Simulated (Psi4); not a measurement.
# InCl (SMILES [Cl][In]), step by step, part 2 of 3

Psi4 1.11. Earlier steps stand in the parts before.

## 4. The doublet cation: a structure relaxation at UCAM-B3LYP/def2-SVPD (density fitting, core potential) (run 3)

Input file clin.xyz:

```xyz
2
ClIn
Cl     0.000000     0.000000    -0.049768
In     0.000000     0.000000     2.410497
```

Input file calc.py:

```python
import psi4

psi4.set_memory('1600 MB')
psi4.set_num_threads(1)
psi4.set_output_file('run.log', False)

with open('clin.xyz') as f:
    atoms = ''.join(f.readlines()[2:])
geom = psi4.geometry('1 2\n' + atoms + 'symmetry c1')

psi4.set_options({
    'basis': 'def2-SVPD',
    'reference': 'uks',
    'geom_maxiter': 50,
})

E = psi4.optimize('cam-b3lyp', molecule=geom)
print('E =', round(E, 9))
print(geom.to_string(dtype='xyz', units='Angstrom'))
for k, v in sorted(psi4.core.scalar_variables().items()):
    print(f'{k:45s} {v:18.10f}')
```

Run with:

```bash
$ python calc.py
```

run.log:

```text
-----------------------------------------

    			 OPTKING 3.0: for geometry optimizations

    			        with contributions from

    			-----------------------------------------

		 -- Optimization Parameters --
	GEOM_MAXITER                   =              50
	ALG_GEOM_MAXITER               =              50
	PRINT                          =               1
	OPT_TYPE                       =             MIN
	STEP_TYPE                      =             RFO
	PROGRAM                        =            PSI4
	STEEPEST_DESCENT_TYPE          =         OVERLAP
	CONJUGATE_GRADIENT_TYPE        =        FLETCHER
	OPT_COORDINATES                =        INTERNAL
	RFO_FOLLOW_ROOT                =           False
	RFO_ROOT                       =               0
	ACCEPT_SYMMETRY_BREAKING       =           False
	DYNAMIC_LVL                    =               0
	DYNAMIC_LVL_MAX                =               0
	IRC_STEP_SIZE                  =             0.2
	IRC_DIRECTION                  =         FORWARD
	IRC_POINTS                     =              20
	IRC_MODE                       =          NORMAL
	IRC_CONVERGENCE                =            -0.7
	INTRAFRAG_STEP_LIMIT           =             0.5
	INTRAFRAG_STEP_LIMIT_MIN       =           0.001
	INTRAFRAG_STEP_LIMIT_MAX       =             1.0
	INTERFRAG_STEP_LIMIT           =             0.5
	INTERFRAG_STEP_LIMIT_MIN       =           0.001
	INTERFRAG_STEP_LIMIT_MAX       =             1.0
	ENSURE_BT_CONVERGENCE          =           False
	SIMPLE_STEP_SCALING            =           False
	CONSECUTIVE_BACKSTEPS          =               0
	RFO_NORMALIZATION_MAX          =             100
	RSRFO_ALPHA_MAX                =     100000000.0
	PRINT_TRAJECTORY_XYZ_FILE      =           False
	WRITE_TRAJECTORY               =           False
	FROZEN_DISTANCE                =
	FROZEN_BEND                    =
gradient() will perform analytic gradient computation.

   => Loading Basis Set <=

    Name: DEF2-SVPD
    Role: ORBITAL
    Keyword: BASIS

    !!!  WARNING: ECP capability is in beta. Please check occupations closely.  !!!

         ---------------------------------------------------------
                                   SCF
                              UKS Reference
                        1 Threads,   1525 MiB Core
         ---------------------------------------------------------

  ==> Geometry <==

    Molecular point group: c1
    Full point group: C_inf_v

    Geometry (in Angstrom), charge = 1, multiplicity = 2:

       Center              X                  Y                   Z               Mass
    ------------   -----------------  -----------------  -----------------  -----------------
         CL           0.000000000000     0.000000000000    -1.886226991173    34.968852682000
         IN           0.000000000000     0.000000000000     0.574038008827   114.903878776000

  Running in c1 symmetry.

  Rotational constants: A = ************  B =      0.10388  C =      0.10388 [cm^-1]
  Rotational constants: A = ************  B =   3114.29661  C =   3114.29661 [MHz]
  Nuclear repulsion =   76.786957587572886

  Charge       = 1
  Multiplicity = 2
  Electrons    = 37
  Nalpha       = 19
  Nbeta        = 18

  ==> Algorithm <==

  SCF Algorithm Type is DF.
  DIIS enabled.
  MOM disabled.
  Fractional occupation disabled.
  Guess Type is SAD.
  Energy threshold   = 1.00e-08
  Density threshold  = 1.00e-08
  Integral threshold = 1.00e-12

  ==> Primary Basis <==

  Basis Set: DEF2-SVPD
    Blend: DEF2-SVPD
    Number of shells: 23
    Number of basis functions: 59
    Number of Cartesian functions: 64
    Spherical Harmonics?: true
    Max angular momentum: 2

  Core potential: DEF2-SVPD
    Number of shells: 4
    Number of ECP primitives: 18
    Number of ECP core electrons: 28
    Max angular momentum: 3

  ==> DFT Potential <==

   => LibXC <=

    Version 7.1.2

   => Composite Functional: CAM-B3LYP <=

    CAM-B3LYP Hyb-GGA Exchange-Correlation Functional

    Deriv               =              1
    GGA                 =           TRUE
    Meta                =          FALSE

    Exchange Hybrid     =           TRUE
    MP2 Hybrid          =          FALSE

   => Exchange Functionals <=

    0.3500         Becke 88 [omega = 0.3300]
    0.4600   Short-range recipe for B88 functional - erf [omega = 0.3300]

   => Exact (HF) Exchange <=

    0.4600            HF,LR [omega = 0.3300]
    0.1900               HF

   => Correlation Functionals <=

    0.1900   Vosko, Wilk & Nusair (VWN5)
    0.8100   Lee, Yang & Parr

   => LibXC Density Thresholds  <==

    XC_HYB_GGA_XC_CAM_B3LYP:  1.00E-14

   => Molecular Quadrature <=

    Radial Scheme          =       TREUTLER
    Pruning Scheme         =           NONE
    Nuclear Scheme         =       TREUTLER

    Blocking Scheme        =         OCTREE
    BS radius alpha        =              1
    Pruning alpha          =              1
 [ 0.00000000 -0.00000002  0.01033166]]
	   0.100826

	         Geometry (au)                                       Gradient (au)
   0.0000000000   0.0000000000  -3.5644524238		  -0.0000000022   0.0000000209  -0.0102577590
   0.0000000000   0.0000000000   1.0847746223		   0.0000000022  -0.0000000209   0.0103316622

[... 23 lines left out ...]
	   Step    Total Energy     Delta E     Max Force     RMS Force      Max Disp      RMS Disp   ~
[... 39 lines left out ...]
	Measures of convergence in internal coordinates in au.
[... 42 lines left out ...]
	                                 ==> Convergence Check <==
[... 23 lines left out ...]
	Current energy:      -649.9101344560
[... 29 lines left out ...]
	  Convergence Criteria     1.00e-06 *    3.00e-04 *             o    1.20e-03 *             o
[... 42 lines left out ...]
	   Step    Total Energy     Delta E     Max Force     RMS Force      Max Disp      RMS Disp
[... 39 lines left out ...]
	Measures of convergence in internal coordinates in au.
[... 27 lines left out ...]
	Measures of convergence in internal coordinates in au. (Any backward steps not shown.)
[... 54 lines left out ...]
	Measures of convergence in internal coordinates in au.
[... 92 lines left out ...]
    !!!  WARNING: ECP capability is in beta. Please check occupations closely.  !!!
[... 55 lines left out ...]
   @DF-UKS iter   2:  -649.91005272074551   -8.29558e-05   1.02042e-04 DIIS/ADIIS
[... 3 lines left out ...]
   @DF-UKS iter   6:  -649.91010007727812   -3.05258e-07   8.47999e-07 DIIS
[... 3 lines left out ...]
   @DF-UKS iter  10:  -649.91010008334808   -2.04636e-12   2.74807e-09 DIIS
[... 11 lines left out ...]
   @S^2 Observed:                7.598841316E-01
[... 49 lines left out ...]
  @DF-UKS Final Energy:  -649.91010008334808
[... 6 lines left out ...]
    DFT Exchange-Correlation Energy =     -33.5400080319293465
[... 26 lines left out ...]
 Dipole X            :          0.0000000            0.0000000            0.0000000
[... 113 lines left out ...]
	                                 ==> Convergence Check <==
[... 69 lines left out ...]
    Weights Tolerance      =       1.00E-15
[... 23 lines left out ...]
   @DF-UKS iter   2:  -649.91012584015061   -1.42165e-05   4.56859e-05 DIIS
[... 3 lines left out ...]
   @DF-UKS iter   6:  -649.91013445493570   -6.55624e-08   3.42511e-07 DIIS
[... 3 lines left out ...]
  Energy and wave function converged.
[... 11 lines left out ...]
   @S   Expected:                5.000000000E-01
[... 13 lines left out ...]
    Nuclear Repulsion Energy =             79.5351426405397604
[... 3 lines left out ...]
    Empirical Dispersion Energy =           0.0000000000000000
[... 26 lines left out ...]
 Dipole Y            :         -0.0000000            0.0000000           -0.0000000
[... 76 lines left out ...]
	Measures of convergence in internal coordinates in au.
[... 87 lines left out ...]
                           Total Energy        Delta E     RMS |[F,P]|
[... 4 lines left out ...]
   @DF-UKS iter   3:  -649.91013881640231   -7.53063e-07   4.78949e-06 DIIS
[... 3 lines left out ...]
   @DF-UKS iter   7:  -649.91013929279165   -1.44837e-10   2.56899e-08 DIIS
[... 11 lines left out ...]
   @S^2 Expected:                7.500000000E-01
[... 4 lines left out ...]
    Final Occupation by Irrep:
[... 12 lines left out ...]
    Two-Electron Energy =                 423.4802648853110441
[... 3 lines left out ...]
    Total Energy =                       -649.9101392927954066
[... 65 lines left out ...]
    Weights Tolerance      =       1.00E-15
[... 42 lines left out ...]
	  Convergence Criteria     1.00e-06 *    3.00e-04 *             o    1.20e-03 *             o
[... 67 lines left out ...]
   @DF-UKS iter   2:  -649.91013972911003   -3.32748e-07   6.85041e-06 DIIS
[... 3 lines left out ...]
   @DF-UKS iter   6:  -649.91013992758371   -1.44848e-09   5.26231e-08 DIIS
[... 11 lines left out ...]
   @Spin Contamination Metric:   1.040215833E-02
[... 3 lines left out ...]
   @S   Observed:                5.000000000E-01
[... 1 line left out ...]
    Orbital Energies [Eh]
    ---------------------

    Alpha Occupied:

       1A   -101.813953     2A     -9.764002     3A     -7.538406
       4A     -7.523495     5A     -7.523495     6A     -5.043957
       7A     -3.447965     8A     -3.447965     9A     -3.445215
      10A     -1.155382    11A     -1.128056    12A     -1.128055
      13A     -1.126908    14A     -1.126908    15A     -1.090195
      16A     -0.720286    17A     -0.605933    18A     -0.605933
      19A     -0.587361

    Alpha Virtual:

      20A     -0.257302    21A     -0.257302    22A     -0.180122
      23A     -0.113510    24A     -0.067289    25A     -0.067289
      26A     -0.048554    27A     -0.048554    28A     -0.046697
[... 9 lines of this table left out ...]
      56A     15.694629    57A     15.694629    58A     16.523343
      59A     60.606437

    Beta Occupied:

       1A   -101.810550     2A     -9.760727     3A     -7.527500
       4A     -7.521480     5A     -7.521480     6A     -5.041271
       7A     -3.445724     8A     -3.445724     9A     -3.442669
      10A     -1.142598    11A     -1.124751    12A     -1.124751
      13A     -1.123065    14A     -1.123065    15A     -1.070878
      16A     -0.671910    17A     -0.598480    18A     -0.598480

    Beta Virtual:

      19A     -0.400179    20A     -0.243570    21A     -0.243570
      22A     -0.159714    23A     -0.112579    24A     -0.068102
      25A     -0.068102    26A     -0.050412    27A     -0.050412
[... 10 lines of this table left out ...]
      58A     16.526692    59A     60.595436

    Final Occupation by Irrep:
              A
    DOCC [    18 ]
    SOCC [     1 ]
    NA   [    19 ]
    NB   [    18 ]

  @DF-UKS Final Energy:  -649.91013992760793

   => Energetics <=

    Nuclear Repulsion Energy =             79.7065754669097544
    One-Electron Energy =               -1119.4491719670565999
    Two-Electron Energy =                 423.3701796617514788
    DFT Exchange-Correlation Energy =     -33.5377230892125837
    Empirical Dispersion Energy =           0.0000000000000000
    VV10 Nonlocal Energy =                  0.0000000000000000
    Total Energy =                       -649.9101399276079292

  UHF NO Occupations:
  HONO-2 :   17  A 1.9997795
  HONO-1 :   18  A 1.9951573
  HONO-0 :   19  A 1.0000000
  LUNO+0 :   20  A 0.0048427
  LUNO+1 :   21  A 0.0002205
  LUNO+2 :   22  A 0.0000434
  LUNO+3 :   23  A 0.0000434

Computation Completed

Properties will be evaluated at   0.000000,   0.000000,   0.000000 [a0]

Properties computed using the SCF density matrix

 Multipole Moments:

 ------------------------------------------------------------------------------------
     Multipole            Electronic (a.u.)      Nuclear  (a.u.)        Total (a.u.)
 ------------------------------------------------------------------------------------

 L = 1.  Multiply by 2.5417464519 to convert [e a0] to [Debye]
 Dipole X            :         -0.0000000            0.0000000           -0.0000000
 Dipole Y            :         -0.0000000            0.0000000           -0.0000000
 Dipole Z            :         37.6402107          -36.4302613            1.2099495
 Magnitude           :                                                    1.2099495

 ------------------------------------------------------------------------------------

	total time  =          1 seconds =       0.02 minutes

         ------------------------------------------------------------
                                   SCF GRAD
         ------------------------------------------------------------

  ==> Geometry <==

    Molecular point group: c1
    Full point group: C_inf_v

    Geometry (in Angstrom), charge = 1, multiplicity = 2:

       Center              X                  Y                   Z               Mass
    ------------   -----------------  -----------------  -----------------  -----------------
         CL           0.000000000000     0.000000000000    -1.817135300611    34.968852682000
         IN           0.000000000000     0.000000000000     0.553011241284   114.903878776000

  Nuclear repulsion =   79.706575466909754

   => Molecular Quadrature <=

    Radial Scheme          =       TREUTLER
    Pruning Scheme         =           NONE
    Nuclear Scheme         =       TREUTLER

    Blocking Scheme        =         OCTREE
    BS radius alpha        =              1
    Pruning alpha          =              1
    Radial Points          =             75
    Spherical Points       =            302
    Total Points           =          43641
    Total Blocks           =            428
    Max Points             =            255
    Max Functions          =             59
    Weights Tolerance      =       1.00E-15

  -Total Gradient:
     Atom            X                  Y                   Z
    ------   -----------------  -----------------  -----------------
       1        0.000000000006     0.000000000000    -0.000115625995
       2       -0.000000000005    -0.000000000000     0.000186354734

	total time  =          1 seconds =       0.02 minutes

    			-----------------------------------------

    			 OPTKING 3.0: for geometry optimizations

    			        with contributions from

    			-----------------------------------------

	                            ===> Fragment 1 <==

	 Z (Atomic Numbers)          Masses                          Geom
	      17.000000            34.968853          0.00000000  0.00000000 -3.43388805
	      49.000000            114.903879         0.00000000  0.00000000  1.04503979

	 - Coordinate -           - BOHR/RAD -       - ANG/DEG -
	 R(1,2)           =         4.478928           2.370147

	        --- Internal Coordinate Step in ANG or DEG, aJ/ANG or AJ/DEG ---
	-------------------------------------------------------------------------------
	           Coordinate      Previous         Force          Change          New
	           ----------      --------        ------          ------        ------
	               R(1,2)       2.37015       -0.00124       -0.00110       2.36905
	-------------------------------------------------------------------------------

	                                 ==> Convergence Check <==

	Measures of convergence in internal coordinates in au.

	Criteria marked as inactive (o), active & met (*), and active & unmet ( ).

	----------------------------------------------------------------------------------------------
	   Step    Total Energy     Delta E     Max Force     RMS Force      Max Disp      RMS Disp
	----------------------------------------------------------------------------------------------
	  Convergence Criteria     1.00e-06 *    3.00e-04 *             o    1.20e-03 *             o
	----------------------------------------------------------------------------------------------
	     6    -649.91013993   -6.35e-07 *    1.51e-04 *    1.51e-04 o    2.07e-03      2.07e-03 o  ~
	----------------------------------------------------------------------------------------------

Next Geometry in Ang
	Fragment 1 (Ang)

	   Cl   0.0000000000   0.0000000000  -1.8165863326
	   In   0.0000000000   0.0000000000   0.5524622732

    Final optimized geometry and variables:
    Molecular point group: c1
    Full point group: C_inf_v

    Geometry (in Angstrom), charge = 1, multiplicity = 2:

    CL           0.000000000000     0.000000000000    -1.817135300611
    IN           0.000000000000     0.000000000000     0.553011241284

[set-up sections that repeat, and orbital energies of the middle runs, are left out above]
```

The script printed:

```text
Optimizer: Optimization complete!
E = -649.910139928
2
1 2 ClIn
Cl                    0.000000000000     0.000000000000    -1.817135300611
In                    0.000000000000     0.000000000000     0.553011241284

CURRENT ENERGY                                   -649.9101399276
CURRENT REFERENCE ENERGY                         -649.9101399276
DD SOLVATION ENERGY                                 0.0000000000
DFT FUNCTIONAL TOTAL ENERGY                      -649.9101399276
DFT TOTAL ENERGY                                 -649.9101399276
DFT VV10 ENERGY                                     0.0000000000
DFT XC ENERGY                                     -33.5377230892
GRID ELECTRONS ALPHA                               18.9999980905
GRID ELECTRONS BETA                                17.9999980017
GRID ELECTRONS TOTAL                               36.9999960922
NUCLEAR REPULSION ENERGY                           79.7065754669
ONE-ELECTRON ENERGY                             -1119.4491719671
OPTIMIZATION ITERATIONS                             6.0000000000
PCM POLARIZATION ENERGY                             0.0000000000
PE ENERGY                                           0.0000000000
SCF ITERATION ENERGY                             -649.9101399276
SCF ITERATIONS                                      8.0000000000
SCF TOTAL ENERGY                                 -649.9101399276
TWO-ELECTRON ENERGY                               423.3701796618
XC GRID RADIAL POINTS                              75.0000000000
XC GRID SPHERICAL POINTS                          302.0000000000
XC GRID TOTAL POINTS                            43641.0000000000
```

It took 14 s on 1 thread of Intel Xeon 6975P-C (Granite Rapids), shared host; peak memory 0.34 GiB.

The path in brief:

```
step  energy from the first frame kept (eV)  largest force (eV/Å)
   0                                 0.0000                0.5313
   1                                -0.0220                0.2685
   2                                -0.0262                0.1409
   3                                -0.0271                0.0500
   4                                -0.0272                0.0219
   5                                -0.0272                0.0096
```

After the run. Bond lengths: Cl1–In2 2.370 Å.

## 5. The doublet anion: a single-point energy at UCAM-B3LYP/def2-SVPD (density fitting, core potential) (run 4)

Input file job.in:

```
memory 1600 MB

molecule m {
  -1 2
  Cl     0.000000     0.000000    -0.049768
  In     0.000000     0.000000     2.410497
  symmetry c1
}

set reference uks

energy("cam-b3lyp/def2-SVPD")
```

Run with:

```bash
$ psi4 -i job.in -o job.out -n 1
```

job.out, cut to the lines that bear on the results:

```text
[...]
    !!!  WARNING: ECP capability is in beta. Please check occupations closely.  !!!
[...]
  Running in c1 symmetry.
[...]
  Nuclear repulsion =   76.786957587572886
[...]
  Multiplicity = 2
[...]
  Nalpha       = 20
  Nbeta        = 19
[...]
    Number of basis functions: 59
[...]
   @DF-UKS iter   1:  -650.09450662782888   -9.13968e-01   8.38587e-03 ADIIS/DIIS
[...]
   @DF-UKS iter   9:  -650.27739854942479   -2.73471e-08   4.46124e-07 DIIS
[...]
   @S^2 Observed:                7.542752211E-01
[...]
  @DF-UKS Final Energy:  -650.27739854942479
   => Energetics <=
    Nuclear Repulsion Energy =             76.7869575875728856
    One-Electron Energy =               -1131.7474733665039821
    Two-Electron Energy =                 438.4733396380343606
    DFT Exchange-Correlation Energy =     -33.7902224085281588
    Empirical Dispersion Energy =           0.0000000000000000
    VV10 Nonlocal Energy =                  0.0000000000000000
    Total Energy =                       -650.2773985494249018
[...]
```

It took 2.5 s on 1 thread of Intel Xeon 6975P-C (Granite Rapids), shared host; peak memory 0.29 GiB.

(Continued in part 3 of 3.)
